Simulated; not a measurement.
# ClNO: the cost of one run

Method: the levels named in each step.

### Step 1. The structure to begin with

Bond lengths: O1–N2 1.163 Å, N2–Cl3 1.792 Å. Angles: O1–N2–Cl3 115.6°.

As a file:

```xyz
3

O    -1.5522   -0.2094   -0.0056
N    -0.6831    0.5638   -0.0056
Cl    0.9704   -0.1282    0.0047
```

### Step 2. A rough first relaxation, PBE-D4/def2-SVP

This run stands in another session on the same molecule. It ended at:

```xyz
3

O    -1.5994   -0.2033   -0.0058
N    -0.7689    0.5880   -0.0060
Cl    1.1033   -0.1586    0.0054
```

### Step 3. Relaxation, PBE0-D4/def2-TZVPP

This run stands in another session on the same molecule. It ended at:

```xyz
3

O    -1.5626   -0.2021   -0.0057
N    -0.7516    0.5799   -0.0059
Cl    1.0492   -0.1517    0.0052
```

### Step 4. Relaxation, CCSD(T)/cc-pV(T+d)Z

Contents of input.yaml:

```yaml
crystal:
  periodic: [false, false, false]
  atoms:
    - { symbol: O, position_ang: [-1.56259357, -0.20206945, -0.00569876] }
    - { symbol: "N", position_ang: [-0.75161119, 0.57992511, -0.00593799] }
    - { symbol: Cl, position_ang: [1.04922476, -0.15172565, 0.00518675] }
basis:
  gaussian: { orbitals: "cc-pV(T+d)Z.json" }
correlation:
  method: ccsd_t
relax:
  f_tol: 0.002
  max_steps: 40
```

Run with:

```sh
$ dft run input.yaml --threads 4 --pin off --max-ram 10240MiB --backend cpu --events-out ev --progress --plain --runs-dir out
```

**Question.** How long does this run take on 4 threads of Arm Neoverse V2, shared host, and how much memory does it need?

About 54 s, with a peak of 0.55 GiB.
